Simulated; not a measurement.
# One shape, several levels: triplet InCl

Aim: a comparison of 6 runs (UHF/STO-3G, U-revPBE/STO-3G, UBLYP/STO-3G, UPBE/STO-3G, RPA@PBE/STO-3G, UCCSDTQ/STO-3G) of triplet InCl. 

The results are computed with an electronic-structure code.

47 further runs of the same task are left out: 4 that didn't finish, 43 set aside as unsound or not needed.

**Experimental background.**

These values, all taken from reference works, describe free InCl in the gas phase, not solid indium(I) chloride. In the ¹Σ ground state the bond length is 2.4012 Å [4]. Microwave spectroscopy gives Bₑ = 0.1090580 cm⁻¹ for ¹¹⁵In³⁵Cl in the X ¹Σ⁺ state [3], which corresponds to the same bond length. The harmonic wavenumber ωₑ of that state, from electronic band spectra, is 317.4 cm⁻¹ [3], to be compared with a computed harmonic value. In the excited A ³Π₀⁺ state the bond is shorter and stiffer: band spectra give rₑ = 2.333 Å, Bₑ = 0.1155 cm⁻¹ and ωₑ = 340.3 cm⁻¹ [3].

The dissociation energy D₀ of ¹¹⁵In³⁵Cl is given as 428 kJ/mol [1] and, from thermochemical data with spectroscopic evidence, as 4.44 eV [3], which is the same energy in other units. Another compilation gives 435 kJ/mol for the bond strength [2]. The difference of 7 kJ/mol is smaller than the effect of spin-orbit coupling, which lowers the separated atoms, chiefly indium, more than the molecule. A calculation that omits it overestimates the dissociation energy by roughly 20 kJ/mol (0.2 eV), before any other error.

The first ionisation energy is listed as 9.51 eV, a value that its source marks as less certain [6], while photoelectron spectroscopy gives a vertical value of 9.75 eV [3]. The latter is the one to set beside an energy difference computed at the geometry of the neutral molecule. In the ultraviolet, molecular absorption spectrometry uses a wavelength of 267.2 nm [5].

Microwave spectroscopy gives nuclear quadrupole coupling constants e²Qq of −657 MHz at indium and −13.7 MHz at chlorine [7]. A second compilation lists 657.48 MHz for ¹¹⁵In [8], which matches the microwave result in magnitude but not in sign, and is best read as a magnitude. The chlorine coupling is far weaker than in a free chlorine atom, as expected for a strongly ionic bond.

Sources

[1] a printed reference work, on Group 13 diatomic hydrides and halides
[2] a printed reference work, on melting points, boiling points and bond dissociation energies
[3] a printed reference work, on spectroscopic constants of diatomic indium halides
[4] a printed reference work, on bond properties of heteronuclear diatomic molecules
[5] a printed reference work, on molecular absorption spectrometry of diatomic metal halides
[6] a printed reference work, on gas-phase ionization energies and ion thermochemistry of chlorine compounds
[7] a printed reference work, on nuclear quadrupole coupling in group III compounds
[8] a printed reference work, on nuclear quadrupole resonance data for metal compounds

The runs below aren't set against these values.

### Step 1. The molecule

InCl has 2 atoms, charge 0, and is taken as a triplet. As SMILES of the parent species, `[Cl][In]`. Geometry: relaxed at PBE0-D4/def2-TZVP. That shape belongs to the parent species and isn't relaxed for this state.

Bond lengths: Cl1–In2 2.414 Å.

### Step 2. A single-point energy at UHF/STO-3G (run 1)

The input, in.yaml:

```yaml
basis:
  gaussian: {orbitals: STO-3G}
crystal:
  periodic: [false, false, false]
  atoms:
    - {symbol: Cl, position_ang: [0.000000, -0.000000, -0.013930]}
    - {symbol: In, position_ang: [-0.000000, 0.000000, 2.399590]}
magnetization: {spin_polarized: true, initial_magnetization: 2}
hamiltonian: {xc: hf}
accuracy: high
```

Run with:

```console
$ dft run in.yaml --threads 1 --pin off --max-ram 3480MiB --events-out events.jsonl --progress --plain --runs-dir runs
```

Standard output:

```text
Warning: RAYON_NUM_THREADS=1 ignored (pool sized by the plan → 1); use --threads N
Functional definition: HF
  name "HF"
  exchange = exact_x
  correlation = 0
635 factors; integrals over basis functions are off by at most 1.2e-8 eV
mean field evaluation 1: about -167007.3056 eV, gradient 5.9e0 eV
mean field evaluation 2: about -167007.3518 eV, gradient 5.9e0 eV
mean field evaluation 4: about -167008.1234 eV, gradient 7.8e-1 eV
mean field evaluation 8: about -167008.1478 eV, gradient 1.7e-2 eV
mean field evaluation 16: about -167008.1240 eV, gradient 7.8e-1 eV
mean field -167008.14783174 eV, -6137.4362306280 hartree, gradient 1.4e-8 eV, S^2 2.001684; 0 other end points of the search recorded, 0 dependent functions left out
reference -167008.14783174 eV, -6137.4362306280 hartree; 34, 32 occupied and 2, 4 virtual orbitals, 635 factors
Total energy: -167008.14783174 eV, -6137.4362306280 hartree
```

It took 0.34 s on 1 thread of AMD EPYC 9R45 (Zen 5), shared host.

### Step 3. The energy at U-revPBE/STO-3G (run 2)

The input, molecule.yaml:

```yaml
crystal:
  periodic: [false, false, false]
  atoms:
    - {symbol: Cl, position_ang: [0.000000, -0.000000, -0.013930]}
    - {symbol: In, position_ang: [-0.000000, 0.000000, 2.399590]}
basis:
  gaussian:
    orbitals: STO-3G
total_charge: 0
magnetization:
  spin_polarized: true
  initial_magnetization: 2
hamiltonian:
  xc: {name: revPBE}
accuracy: high
```

Run with:

```console
$ dft run molecule.yaml --threads 1 --pin off --max-ram 3480MiB --events-out events.jsonl --progress --plain --runs-dir runs
```

Standard output:

```text
Warning: RAYON_NUM_THREADS=1 ignored (pool sized by the plan → 1); use --threads N
Functional definition: revPBE
  name "revPBE"
  parameter kappa = 1.245
  parameter beta = 0.06672455060314922
  exchange = pbe_x(kappa = kappa, mu = beta*pi^2/3)
  correlation = pbe_c(beta = beta)
635 factors; integrals over basis functions are off by at most 1.2e-8 eV
mean field evaluation 1: about -167058.8538 eV, gradient 1.7e1 eV
mean field evaluation 2: about -167022.2043 eV, gradient 6.3e1 eV
mean field evaluation 4: about -167065.3639 eV, gradient 3.6e0 eV
mean field evaluation 8: about -167065.5457 eV, gradient 4.5e-2 eV
mean field evaluation 16: about -167065.5457 eV, gradient 1.6e-6 eV
mean field evaluation 32: about -167065.5479 eV, gradient 2.3e-2 eV
mean field evaluation 64: about -167060.4724 eV, gradient 9.8e0 eV
mean field -167065.54573449 eV, -6139.5455646484 hartree, gradient 3.7e-8 eV, S^2 2.001756; 4 other end points of the search recorded, 0 dependent functions left out
reference -167065.54573677 eV, -6139.5455647323 hartree; 34, 32 occupied and 2, 4 virtual orbitals, 635 factors
Total energy: -167065.54573677 eV, -6139.5455647323 hartree
```

Wall time 2 s (1 thread of AMD EPYC 9R45 (Zen 5), shared host); peak memory 0.14 GiB.

Runs 3 to 5 aren't shown in full; the table further down has their settings and results.

### Step 4. A single-point energy at UCCSDTQ/STO-3G (run 6)

The input, in.yaml:

```yaml
crystal:
  periodic: [false, false, false]
  atoms:
    - {symbol: Cl, position_ang: [0.000000, -0.000000, -0.013930]}
    - {symbol: In, position_ang: [-0.000000, 0.000000, 2.399590]}
basis:
  gaussian:
    orbitals: STO-3G
magnetization:
  spin_polarized: true
  initial_magnetization: 2
correlation:
  method: ccsdtq
  frozen_orbitals: {Cl: 5, In: 18}
accuracy: high
scf:
  omitted_lower_state_checks: [cluster_reference, increment]
```

Run with:

```console
$ dft run in.yaml --threads 1 --pin off --max-ram 3480MiB --events-out events.jsonl --progress --plain --runs-dir runs
```

Standard output, shortened:

```text
Warning: RAYON_NUM_THREADS=1 ignored (pool sized by the plan → 1); use --threads N
[... 2 set-up lines as earlier in the session ...]
[...]
635 factors; integrals over basis functions are off by at most 1.2e-8 eV
[...]
mean field -167008.14783174 eV, -6137.4362306280 hartree, gradient 1.4e-8 eV, S^2 2.001684; 2 other end points of the search recorded, 0 dependent functions left out
23 core orbitals not correlated: weight in the atoms' cores, before any rotation towards them, 1.000 or more for the frozen orbitals, at most 0.000 for the correlated occupied ones
reference -167008.14783174 eV, -6137.4362306280 hartree; 11, 9 occupied and 2, 4 virtual orbitals, 635 factors
second order -0.24254092 eV of doubles, -0.00000000 eV of singles
cycle   1  -0.29235101 eV  change   -5.0e-2 eV  update   4.1e-2
[...]
cycle  28  -0.37340699 eV  change  -2.5e-10 eV  update  6.8e-10
Total energy: -167008.52123873 eV, -6137.4499530820 hartree
Checks for a lower state left out: cluster_reference, increment
```

Wall time 61 s (1 thread of AMD EPYC 9R45 (Zen 5), shared host); peak memory 0.68 GiB.

### Step 5. Overview of the runs

```tsv
run	level	frozen core orbitals	energy (Eh)	⟨S²⟩	wall time
1	UHF/STO-3G	–	-6137.436231	2.002	0.34 s
2	U-revPBE/STO-3G	–	-6139.545565	2.002	2 s
3	UBLYP/STO-3G	–	-6139.768227	2.001	2.2 s
4	UPBE/STO-3G	–	-6139.161662	2.001	2 s
5	RPA@PBE/STO-3G	23	-6137.463334	2.001	2.6 s
6	UCCSDTQ/STO-3G	23	-6137.449953	2.002	61 s
```

### Step 6. Summary of results

| quantity | value |
| --- | --- |
| run 6: total energy | -6137.44995 Eh |
| run 6: correlation energy (23 core orbitals frozen) | -13.7 mEh |
| run 6: ⟨S²⟩ of the reference determinant | 2.002 |
| run 6: T1 diagnostic | 0.010 |

**Reading.** Totals of different functionals can't be ranked against each other. In runs 1, 2, 3, 4, 5, 6 the basis is minimal, so the values are rough. In runs 1, 2, 3, 4, 5, 6 relativity is left out where basis or elements ask for it. All runs together took 70 s, the longest 61 s.
